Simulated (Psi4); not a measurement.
**UHF/cc-pVTZ run of PH (SMILES [PH])**

What is the vertical ionisation energy of PH at UHF/cc-pVTZ? 

The calculation is run with Psi4 1.11.

2 further runs of the same task are left out: 1 that didn't finish, 1 set aside as unsound or not needed.

**Experimental background.**

The values here are for the free PH radical in the gas phase and its deuterated form PD, all taken from reference works. For the X ³Σ⁻ ground state, an equilibrium P–H bond length of 1.422 Å is tabulated [2]. Rotational analysis of the emission bands of ³¹P²H gives r₀ = 1.429 Å in the same state and 1.461 Å in the excited A ³Π state [3], so the bond lengthens by 0.032 Å on excitation. The r₀ values are effective lengths for the lowest vibrational level and include zero-point motion, which makes them longer than the equilibrium length by roughly 0.01 Å.

The rotational constants B₀, from the electronic emission spectrum, are 8.412 cm⁻¹ (X ³Σ⁻) and 8.025 cm⁻¹ (A ³Π) for ³¹P¹H, and 4.363 and 4.175 cm⁻¹ for the same two states of ³¹P²H [3]. Deuteration nearly halves B₀ because it almost doubles the reduced mass, while the drop from X to A in both isotopologues reflects the longer bond of the excited state. These constants also refer to the lowest vibrational level, and so lie slightly below the equilibrium constants.

The harmonic frequency ωₑ of the ground state is tabulated as 2380 cm⁻¹ [2], but this is an old value, and later measurements give about 2365 cm⁻¹. The electron affinity of the neutral radical is 1.03 eV [1].

Sources

[1] a printed reference work, on molecular dipole moments, polarizabilities and electron affinities
[2] a printed reference work, on ab initio calculations of small molecule properties
[3] a printed reference work, on spectroscopic constants of diatomic molecules

This is context; the session makes no direct comparison.

## 1. The molecule

PH: 2 atoms, total charge 0, spin state triplet. As SMILES, `[PH]`. Geometry: relaxed at PBE0-D4/def2-TZVP.

Bond lengths: P1–H2 1.428 Å.

## 2. Energy and forces at UHF/cc-pVTZ

The input, calc.inp:

```
memory 2200 MB

molecule {
  0 3
  P
  H 1 R2

  R2 = 1.42829
  symmetry c1
}

set {
  basis cc-pVTZ
  reference uhf
  puream true
  e_convergence 1e-09
  d_convergence 1e-08
  scf_type pk
  maxiter 100
}

gradient("hf")
```

Launch:

```sh
$ psi4 -i calc.inp -o calc.out -n 1
```

calc.out:

```text
[...]
  Running in c1 symmetry.
[...]
  Nuclear repulsion =    5.557455530774563
[...]
  Multiplicity = 3
[...]
  Nalpha       = 9
  Nbeta        = 7
[...]
    Number of basis functions: 48
[...]
   @UHF iter   1:  -341.28150241548508   -6.04467e-01   2.79802e-03 DIIS/ADIIS
[...]
   @UHF iter  12:  -341.29769969668575   -6.25278e-13   2.74177e-09 DIIS
[...]
   @S^2 Observed:                2.027044270E+00
[...]
    Orbital Energies [Eh]
    ---------------------
    Alpha Occupied:
       1A    -79.968888     2A     -7.511689     3A     -5.413249
       4A     -5.413249     5A     -5.397732     6A     -0.849433
       7A     -0.473900     8A     -0.385622     9A     -0.385622
    Alpha Virtual:
      10A      0.146420    11A      0.284453    12A      0.388140
      13A      0.388140    14A      0.398777    15A      0.398777
      16A      0.407175    17A      0.407175    18A      0.408042
      19A      0.527024    20A      0.742590    21A      0.997716
      22A      0.997716    23A      1.273911    24A      1.489400
      25A      1.489400    26A      1.493866    27A      1.493866
[...]
  @UHF Final Energy:  -341.29769969668575
   => Energetics <=
    Nuclear Repulsion Energy =              5.5574555307745630
    One-Electron Energy =                -483.1806016142028284
    Two-Electron Energy =                 136.3254463867424988
    Total Energy =                       -341.2976996966857541
  UHF NO Occupations:
  HONO-2 :    7  A 1.9871349
  HONO-1 :    8  A 1.0000000
[...]
 Multipole Moments:
 ------------------------------------------------------------------------------------
     Multipole            Electronic (a.u.)      Nuclear  (a.u.)        Total (a.u.)
 ------------------------------------------------------------------------------------
 L = 1.  Multiply by 2.5417464519 to convert [e a0] to [Debye]
 Dipole X            :          0.0000000            0.0000000            0.0000000
 Dipole Y            :          0.0000000            0.0000000            0.0000000
 Dipole Z            :         -1.1270860            1.3381952            0.2111092
 Magnitude           :                                                    0.2111092
[...]
  -Total Gradient:
     Atom            X                  Y                   Z
    ------   -----------------  -----------------  -----------------
       1       -0.000000000000     0.000000000000    -0.005677732483
       2        0.000000000000    -0.000000000000     0.005677732483
[...]
```

Run time: 17 s. Hardware: 1 thread of Intel Xeon at 2.50GHz (Skylake/Cascade Lake), shared host; peak memory 0.39 GiB.

## 3. The doublet cation

The input, job.inp:

```
memory 2200 mb

molecule system {
  1 2
  P
  H 1 1.42829
  symmetry c1
  no_reorient
  no_com
}

set {
  basis         cc-pVTZ
  reference     uhf
  puream        true
  e_convergence 1e-09
  d_convergence 1e-08
  scf_type      pk
  maxiter       100
}

result, w = gradient('hf', return_wfn=True)
oeprop(w, 'MAYER_INDICES', 'DIPOLE', 'WIBERG_LOWDIN_INDICES', title='HF')
print_variables()
```

Launch:

```sh
$ psi4 -i job.inp -o job.out -n 1
```

job.out:

```text
[...]
  Running in c1 symmetry.
[...]
  Nuclear repulsion =    5.557455530774563
[...]
  Multiplicity = 2
[...]
  Nalpha       = 8
  Nbeta        = 7
[...]
    Number of basis functions: 48
[...]
   @UHF iter   1:  -340.90277917549912   -2.25744e-01   3.99045e-03 ADIIS/DIIS
[...]
   @UHF iter  12:  -340.94271766919434   -6.82121e-13   3.52998e-09 DIIS
[...]
   @S^2 Observed:                7.666266681E-01
[...]
    Orbital Energies [Eh]
    ---------------------
    Alpha Occupied:
       1A    -80.364581     2A     -7.898869     3A     -5.802046
       4A     -5.786663     5A     -5.784066     6A     -1.141023
       7A     -0.783547     8A     -0.708257
    Alpha Virtual:
       9A     -0.327072    10A     -0.100529    11A      0.038230
      12A      0.111249    13A      0.129590    14A      0.130862
      15A      0.131608    16A      0.135777    17A      0.143039
      18A      0.153410    19A      0.275036    20A      0.460741
      21A      0.717200    22A      0.721014    23A      0.987133
      24A      1.154235    25A      1.154320    26A      1.161227
[...]
  @UHF Final Energy:  -340.94271766919434
   => Energetics <=
    Nuclear Repulsion Energy =              5.5574555307745630
    One-Electron Energy =                -477.3385623744578652
    Two-Electron Energy =                 130.8383891744889524
    Total Energy =                       -340.9427176691943373
  UHF NO Occupations:
  HONO-2 :    6  A 1.9996898
  HONO-1 :    7  A 1.9919696
[...]
  -Total Gradient:
     Atom            X                  Y                   Z
    ------   -----------------  -----------------  -----------------
       1       -0.000000000000    -0.000000000000    -0.005666355659
       2        0.000000000000     0.000000000000     0.005666355658
[...]
 Multipole Moments:
 ------------------------------------------------------------------------------------
     Multipole            Electronic (a.u.)      Nuclear  (a.u.)        Total (a.u.)
 ------------------------------------------------------------------------------------
 L = 1.  Multiply by 2.5417464519 to convert [e a0] to [Debye]
 Dipole X            :          0.0000000            0.0000000            0.0000000
 Dipole Y            :          0.0000000            0.0000000            0.0000000
 Dipole Z            :         -0.9584453            1.3381952            0.3797500
 Magnitude           :                                                    0.3797500
[...]
```

Wall time 14 s (1 thread of Intel Xeon at 2.50GHz (Skylake/Cascade Lake), shared host); peak memory 0.39 GiB.

## 4. Results

Level: UHF/cc-pVTZ.

```
                                          quantity          value
                          triplet PH: total energy  -341.29770 Eh
                         triplet PH: dipole moment         0.54 D
    triplet PH: HOMO energy (highest over α and β)      -10.49 eV
     triplet PH: LUMO energy (lowest over α and β)        1.33 eV
                                  triplet PH: ⟨S²⟩          2.027
              triplet PH: largest force on an atom     0.292 eV/Å
                      doublet cation: total energy  -340.94272 Eh
doublet cation: HOMO energy (highest over α and β)      -19.27 eV
 doublet cation: LUMO energy (lowest over α and β)       -8.90 eV
                              doublet cation: ⟨S²⟩          0.767
          doublet cation: largest force on an atom     0.291 eV/Å
vertical ionisation energy (to the doublet cation)       9.660 eV
```

Removing an electron at fixed nuclei costs 9.66 eV (932 kJ/mol). The largest force (triplet PH) is 0.29 eV/Å: the shape isn't a stationary point for this species at this level.
